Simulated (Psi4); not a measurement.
# SiH2 (SMILES [SiH2]) in Psi4

Wanted: the energy of SiH2.

Program for the calculation: Psi4 1.11.

**What is known from experiment.**

Silylene is a bent molecule with a singlet ground state, in which silicon keeps a lone pair of largely s character and binds the two hydrogens mainly through its p orbitals, so that the H–Si–H angle lies close to a right angle. Reference works give this angle as 92.5° [1] and, for the effective r₀ structure, 92.1° [4]; the Si–H bond length is given as 0.1516 nm [1].

The compiled rotational constants of the ground vibrational level are A₀ = 8.096 cm⁻¹, B₀ = 7.021 cm⁻¹ and C₀ = 3.700 cm⁻¹ [4]. Zero-point motion lowers them slightly, by roughly 2% or less, from the constants of the static equilibrium geometry.

The lone pair also governs the lowest singlet excitation, Ã ¹B₁ ← X̃¹A₁, which promotes one of its electrons into the empty out-of-plane p orbital. Laser-induced fluorescence in silane or disilane plasmas uses excitation at 580 nm [5]. This wavelength pumps a single vibronic band, and is neither an absorption maximum nor a vertical excitation energy.

For the energy of forming the molecule from the elements, a reference work gives an enthalpy of 273 ± 2 kJ/mol for the singlet at 298 K [3]. Older compiled values are lower: kinetic work is quoted at 243, 248, 254 ± 5 and 256 ± 5 kJ/mol [1], and another compilation gives 245.2 ± 15 kJ/mol at 298 K [2]. Later work supports a value near 273 kJ/mol, which is therefore the one to set beside a calculation. The comparison requires the singlet state, since the triplet lies well above it. As compiled figures, these values suit a general check of structure and energetics better than a fine test of method.

Sources

[1] a printed reference work, on structures and heats of formation of silylenes
[2] a printed reference work, on heats of formation of free radicals
[3] a printed reference work, on enthalpies of formation of free radicals
[4] a printed reference work, on rotational constants and geometry of small molecules
[5] a printed reference work, on laser-induced fluorescence detection of plasma species

The runs below aren't set against these values.

**1. The molecule**

SiH2 has 3 atoms, charge 0, and is taken as a singlet. SMILES: `[SiH2]`. The coordinates come from a PBE0-D4/def2-TZVP relaxation.

Bond lengths: Si1–H2 1.525 Å, Si1–H3 1.525 Å. Angles: H2–Si1–H3 91.2°.

**2. The job**

The input, calc.inp:

```
memory 1600 MB

molecule mol {
  0 1
  Si    -0.491200     0.468600    -0.213600
  H      0.840300     0.578600     0.522500
  H     -0.349100    -1.047200    -0.308900
  symmetry c1
}

set globals {
  basis          6-311+G*
  scf_type       pk
  dct_functional odc-06
  docc           [9]
}

energy_value = energy("dct")
```

On the command line:

```sh
$ psi4 -i calc.inp -o calc.out -n 1
```

calc.out:

```text
Psi4 1.11 release

   => Loading Basis Set <=

    Name: 6-311+G*
    Role: ORBITAL
    Keyword: BASIS

RuntimeError:
Fatal Error: Got 9 alpha electrons, expected 8.
DOCC and SOCC must specify the occupation of all electrons or none.

Printing out the relevant lines from the Psithon --> Python processed input file:
    core.IO.set_default_namespace("mol")
    core.set_global_option("BASIS", "6-311+G*")
    core.set_global_option("SCF_TYPE", "pk")
    core.set_global_option("DCT_FUNCTIONAL", "odc-06")
    core.set_global_option("DOCC", [9])
--> energy_value = energy("dct")

!----------------------------------------------------------------------------------!
!                                                                                  !
! Fatal Error: Got 9 alpha electrons, expected 8.                                  !
! DOCC and SOCC must specify the occupation of all electrons or none.              !
!                                                                                  !
!----------------------------------------------------------------------------------!

    Psi4 run time: 0:00:00.35
```

Wall time 1.2 s (1 thread of AMD EPYC 9R14 (Zen 4), shared host); peak memory 0.14 GiB.

**3. What went wrong**

The input was rejected.

The log says `Fatal Error: Got 9 alpha electrons, expected 8.`. Cause: the orbital occupation or active space doesn't match the electron count or the lowest state. To mend it: docc at its default in place of (9).
